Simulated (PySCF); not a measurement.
# Cl2 (chlorine): SCS-MP2/aug-cc-pVTZ

Aim: the energy change on altering one bond length of Cl2 (chlorine) at SCS-MP2/aug-cc-pVTZ, from 2 runs. The job is set up through a Python script.

The calculation is run with PySCF 2.14.0.

2 further runs of the same task are left out: 2 set aside as unsound or not needed.

**What is known from experiment.**

Molecular chlorine, $\mathrm{Cl_2}$: measured properties

Chlorine is a diatomic gas under ordinary conditions. The values below are compiled ones from reference works and describe the gaseous molecule.

Spectroscopy gives an equilibrium bond length of $0.1989\ \mathrm{nm}$ [7]. Another compilation has $1.99\ \text{Å}$ [2], and an old value from band spectra is $1.98\ \text{Å}$ [8]. The harmonic constant of the stretching vibration is listed as $559.7\ \mathrm{cm^{-1}}$ [2]. An older spectroscopic value of $564.9\ \mathrm{cm^{-1}}$ [7] is doubtful, since it lies above the usual harmonic constant of about $560\ \mathrm{cm^{-1}}$, and the observed fundamental is lower still.

The spectroscopic dissociation energy $D_0$ is $2.481\ \mathrm{eV}$ [7]. The bond dissociation energy at $298\ \mathrm{K}$, from thermochemical data, is $58.2\ \mathrm{kcal/mol}$ [5], or about $2.5\ \mathrm{eV}$; the same figure is also tabulated simply as the bond energy [6]. The value at $298\ \mathrm{K}$ is expected to exceed $D_0$ by about $0.04\ \mathrm{eV}$, because it includes the thermal enthalpy of the atoms and the molecule. A static calculation without spin-orbit coupling should give a well deeper than $D_0$ by roughly $0.1\ \mathrm{eV}$, about one third of it from zero-point energy and the rest from the spin-orbit lowering of the two free atoms.

The first ionization energy is given as $11.48 \pm 0.01\ \mathrm{eV}$ [1] and as $11.50\ \mathrm{eV}$ [2]. For the electron affinity there are two older values, $2.44\ \mathrm{eV}$ [13] and $2.5\ \mathrm{eV}$ [12]. Both are close to the accepted adiabatic affinity of about $2.4\ \mathrm{eV}$; the vertical affinity is much smaller, as the bond lengthens considerably in the anion.

The mean polarizability volume is $4.50\ \text{Å}^3$ from molar refraction [11]. Other compiled values are $4.6 \times 10^{-30}\ \mathrm{m^3}$ [10] and an older $46.1 \times 10^{-25}\ \mathrm{cm^3}$ [9], which agree with each other at about $4.6\ \text{Å}^3$.

The molar heat capacity of the gas at constant pressure is $34.13\ \mathrm{J\,K^{-1}\,mol^{-1}}$ at $288.15\ \mathrm{K}$ and $1\ \mathrm{atm}$ [4]. At constant volume it is $6.01\ \mathrm{cal\,K^{-1}\,mol^{-1}}$ at room temperature [3], slightly below the usual value of roughly $6.1$ in the same unit.

Sources

[1] a printed reference work, on ionization potentials of molecular species
[2] a printed reference work, on atomic polarizabilities and spectroscopic constants of diatomic molecules
[3] a printed reference work, on kinetic theory and specific heats of gases
[4] a printed reference work, on heat capacities of gases and energy equipartition
[5] a printed reference work, on bond dissociation energies of gaseous molecules
[6] a printed reference work, on lone pairs, electronegativity and diatomic bond energies
[7] a printed reference work, on molecular spectroscopy data for small molecules
[8] a printed reference work, on interatomic potentials and constants of diatomic molecules
[9] a printed reference work, on high-pressure gas chromatography with supercritical mobile phases
[10] a printed reference work, on induced dipole interactions and molecular polarizabilities
[11] a printed reference work, on dipole moments and polarizabilities of small molecules
[12] a printed reference work, on ionization and excitation processes in gas plasmas
[13] a printed reference work, on molecular dipole moments, polarizabilities and electron affinities

The runs below aren't set against these values.

### Step 1. Starting point

Cl2: 2 atoms, total charge 0, spin state singlet. As SMILES, `ClCl`. Geometry: relaxed at PBE0-D4/def2-TZVP.

Bond lengths: Cl1–Cl2 1.982 Å.

### Step 2. The energy at SCS-MP2/aug-cc-pVTZ

run.py reads:

```python
from pyscf import gto, mp

system = gto.M(
    atom='Cl 0.845690 -0.281600 0.433600; Cl -0.845690 0.281600 -0.433600',
    spin=0,
    verbose=4,
    basis='aug-cc-pvtz',
    charge=0,
    max_memory=1860,
)

myscf = system.RHF()
myscf.conv_tol = 1e-10
myscf.kernel()
if not myscf.converged:
    myscf = myscf.newton().run(myscf.mo_coeff, myscf.mo_occ)

pt = mp.MP2(myscf, frozen=10).run()
energy = myscf.e_tot + 1.2 * pt.e_corr_os + pt.e_corr_ss / 3
print('E = %.10f Eh' % energy)
```

Started as:

```
$ OMP_NUM_THREADS=1 python run.py
```

The program printed:

```text
PySCF version 2.14.0

[INPUT] num. atoms = 2
[INPUT] num. electrons = 34
[INPUT] charge = 0
[INPUT] spin (= nelec alpha-beta = 2S) = 0
[INPUT] symmetry False subgroup None
[INPUT] Mole.unit = angstrom
[INPUT] Symbol           X                Y                Z      unit          X                Y                Z       unit  Magmom
[INPUT]  1 Cl     0.845690000000  -0.281600000000   0.433600000000 AA    1.598122486283  -0.532146876678   0.819385247611 Bohr   0.0
[INPUT]  2 Cl    -0.845690000000   0.281600000000  -0.433600000000 AA   -1.598122486283   0.532146876678  -0.819385247611 Bohr   0.0

nuclear repulsion = 77.1441326129708
number of shells = 26
number of NR pGTOs = 150
number of NR cGTOs = 100
basis = aug-cc-pvtz
ecp = {}

******** <class 'pyscf.scf.hf.RHF'> ********
method = RHF
initial guess = minao
damping factor = 0
level_shift factor = 0
DIIS = <class 'pyscf.scf.diis.CDIIS'>
diis_start_cycle = 1
diis_space = 8
diis_damp = 0
SCF conv_tol = 1e-10
SCF conv_tol_grad = None
SCF max_cycles = 50
direct_scf = True
direct_scf_tol = 1e-13
Set gradient conv threshold to 1e-05
Initial guess from minao.
init E= -919.113342634085
  HOMO = -0.355731205627314  LUMO = -0.117217872191408  gap/eV = 6.49028
cycle= 1 E= -918.981889981837  delta_E= 0.131  |g|= 0.249  |ddm|= 1.08
  HOMO = -0.465623876601931  LUMO = 0.00194881914279499  gap/eV = 12.72330
cycle= 2 E= -918.997214917139  delta_E= -0.0153  |g|= 0.106  |ddm|= 0.184
  HOMO = -0.44239037513446  LUMO = 0.0239189978998979  gap/eV = 12.68892
cycle= 3 E= -918.999843680961  delta_E= -0.00263  |g|= 0.0189  |ddm|= 0.0589
  HOMO = -0.442954495951295  LUMO = 0.026316056929514  gap/eV = 12.76950
cycle= 4 E= -919.000051308696  delta_E= -0.000208  |g|= 0.00368  |ddm|= 0.0165
  HOMO = -0.443684520714261  LUMO = 0.0261071514612921  gap/eV = 12.78368
cycle= 5 E= -919.000060639423  delta_E= -9.33e-06  |g|= 0.000465  |ddm|= 0.00387
  HOMO = -0.443609173552647  LUMO = 0.0261769450820051  gap/eV = 12.78353
cycle= 6 E= -919.000060745416  delta_E= -1.06e-07  |g|= 0.000106  |ddm|= 0.00047
  HOMO = -0.44363056752007  LUMO = 0.0261598622441523  gap/eV = 12.78365
cycle= 7 E= -919.000060750123  delta_E= -4.71e-09  |g|= 1.38e-05  |ddm|= 0.00013
  HOMO = -0.443634007576003  LUMO = 0.0261564747034537  gap/eV = 12.78365
cycle= 8 E= -919.000060750225  delta_E= -1.02e-10  |g|= 1.53e-06  |ddm|= 2.46e-05
  HOMO = -0.443633769871277  LUMO = 0.0261565012505809  gap/eV = 12.78364
cycle= 9 E= -919.000060750229  delta_E= -3.3e-12  |g|= 2.4e-07  |ddm|= 2.2e-06
  HOMO = -0.443633777787497  LUMO = 0.0261564853690661  gap/eV = 12.78364
Extra cycle  E= -919.000060750226  delta_E= 2.73e-12  |g|= 7.9e-08  |ddm|= 2.56e-07
converged SCF energy = -919.000060750226

******** <class 'pyscf.mp.mp2.RMP2'> ********
nocc = 7, nmo = 90
frozen orbitals 10
E(RMP2) = -919.3869737181  E_corr = -0.386912967874318
E(SCS-RMP2) = -919.381786416166  E_corr = -0.381725665939583
E_corr(same-spin) = -0.0952729563572283
E_corr(oppo-spin) = -0.291640011517089
E = -919.3817864162 Eh
```

It took 2.4 s on 1 thread of Arm Neoverse V1, shared host; peak memory 0.23 GiB.

### Step 3. The distorted shape, same level

input.py reads:

```python
from pyscf import gto, scf, mp

mol = gto.M(
    atom='''
Cl     2.077584    -0.691798     1.065214
Cl    -1.598122     0.532147    -0.819385
''',
    basis='aug-cc-pvtz',
    max_memory=1860,
    spin=0,
    verbose=4,
    unit='bohr',
)

mf = scf.RHF(mol)
mf.conv_tol = 1e-10
mf.kernel()
if not mf.converged:
    mf = mf.newton().run(mf.mo_coeff, mf.mo_occ)

pt = mp.MP2(mf, frozen=10).run()
e_final = mf.e_tot + 1.2 * pt.e_corr_os + pt.e_corr_ss / 3
print('E(%s) = %.9f' % ('SCS-MP2', e_final))
```

Started as:

```
$ OMP_NUM_THREADS=1 python input.py
```

The program printed:

```text
PySCF version 2.14.0

[INPUT] num. atoms = 2
[INPUT] num. electrons = 34
[INPUT] charge = 0
[INPUT] spin (= nelec alpha-beta = 2S) = 0
[INPUT] symmetry False subgroup None
[INPUT] Mole.unit = bohr
[INPUT] Symbol           X                Y                Z      unit          X                Y                Z       unit  Magmom
[INPUT]  1 Cl     1.099410106572  -0.366083736160   0.563686973553 AA    2.077584000000  -0.691798000000   1.065214000000 Bohr   0.0
[INPUT]  2 Cl    -0.845689742670   0.281600065259  -0.433599868970 AA   -1.598122000000   0.532147000000  -0.819385000000 Bohr   0.0

nuclear repulsion = 67.0814120193487
number of shells = 26
number of NR pGTOs = 150
number of NR cGTOs = 100
basis = aug-cc-pvtz
ecp = {}

******** <class 'pyscf.scf.hf.RHF'> ********
method = RHF
initial guess = minao
damping factor = 0
level_shift factor = 0
DIIS = <class 'pyscf.scf.diis.CDIIS'>
diis_start_cycle = 1
diis_space = 8
diis_damp = 0
SCF conv_tol = 1e-10
SCF conv_tol_grad = None
SCF max_cycles = 50
direct_scf = True
direct_scf_tol = 1e-13
Set gradient conv threshold to 1e-05
[... 1 set-up line as earlier in the session ...]
init E= -918.795796374539
  HOMO = -0.386673155287345  LUMO = -0.230981920860319  gap/eV = 4.23657
cycle= 1 E= -918.961090702967  delta_E= -0.165  |g|= 0.207  |ddm|= 1.01
  HOMO = -0.488071008036787  LUMO = -0.0800078802844109  gap/eV = 11.10396
cycle= 2 E= -918.972703458761  delta_E= -0.0116  |g|= 0.0769  |ddm|= 0.145
  HOMO = -0.468434665713428  LUMO = -0.0525314785471931  gap/eV = 11.31730
cycle= 3 E= -918.974218980247  delta_E= -0.00152  |g|= 0.0186  |ddm|= 0.0457
  HOMO = -0.468872636112585  LUMO = -0.0492584177478967  gap/eV = 11.41828
cycle= 4 E= -918.974378679511  delta_E= -0.00016  |g|= 0.0034  |ddm|= 0.0148
  HOMO = -0.469574482697759  LUMO = -0.0494869764973904  gap/eV = 11.43116
cycle= 5 E= -918.974385710103  delta_E= -7.03e-06  |g|= 0.000724  |ddm|= 0.00329
  HOMO = -0.469504237422576  LUMO = -0.0493570744923835  gap/eV = 11.43279
cycle= 6 E= -918.974385976972  delta_E= -2.67e-07  |g|= 0.000141  |ddm|= 0.000587
  HOMO = -0.469511024629956  LUMO = -0.0493619486066743  gap/eV = 11.43284
cycle= 7 E= -918.974385989363  delta_E= -1.24e-08  |g|= 1.66e-05  |ddm|= 0.000179
  HOMO = -0.46951498282145  LUMO = -0.0493669529258849  gap/eV = 11.43281
cycle= 8 E= -918.974385989531  delta_E= -1.68e-10  |g|= 1.97e-06  |ddm|= 2.67e-05
  HOMO = -0.469514729996848  LUMO = -0.0493668667330684  gap/eV = 11.43281
cycle= 9 E= -918.974385989532  delta_E= -1.25e-12  |g|= 3.42e-07  |ddm|= 2.78e-06
  HOMO = -0.469514752910437  LUMO = -0.0493669080457488  gap/eV = 11.43281
Extra cycle  E= -918.974385989533  delta_E= -3.41e-13  |g|= 1.17e-07  |ddm|= 3.47e-07
converged SCF energy = -918.974385989533

******** <class 'pyscf.mp.mp2.RMP2'> ********
nocc = 7, nmo = 90
frozen orbitals 10
E(RMP2) = -919.366938121005  E_corr = -0.392552131471748
E(SCS-RMP2) = -919.364179087541  E_corr = -0.389793098008714
E_corr(same-spin) = -0.0937724535662124
E_corr(oppo-spin) = -0.298779677905536
E(SCS-MP2) = -919.364179088
```

It took 2.4 s on 1 thread of Arm Neoverse V1, shared host; peak memory 0.23 GiB.

### Step 4. What came out

Level: SCS-MP2/aug-cc-pVTZ, 10 core orbitals frozen.

| quantity | value |
| --- | --- |
| first shape: total energy | -919.38179 Eh |
| first shape: dipole moment (Hartree–Fock density) | 0.00 D |
| first shape: HOMO energy (Hartree–Fock orbitals) | -12.07 eV |
| first shape: LUMO energy (Hartree–Fock orbitals) | 0.71 eV |
| first shape: HOMO–LUMO gap (Hartree–Fock orbitals) | 12.78 eV |
| first shape: correlation energy (10 core orbitals frozen) | -381.7 mEh |
| distorted shape: total energy | -919.36418 Eh |
| distorted shape: dipole moment (Hartree–Fock density) | 0.00 D |
| distorted shape: HOMO energy (Hartree–Fock orbitals) | -12.78 eV |
| distorted shape: LUMO energy (Hartree–Fock orbitals) | -1.34 eV |
| distorted shape: HOMO–LUMO gap (Hartree–Fock orbitals) | 11.43 eV |
| distorted shape: correlation energy (10 core orbitals frozen) | -389.8 mEh |
| energy change with the Cl1–Cl2 bond stretched from 1.982 to 2.280 Å | 0.479 eV |

With the Cl1–Cl2 bond stretched from 1.982 to 2.280 Å the energy rises by 0.48 eV (11.0 kcal/mol). The first shape isn't relaxed at this level, so the change isn't measured from a minimum.
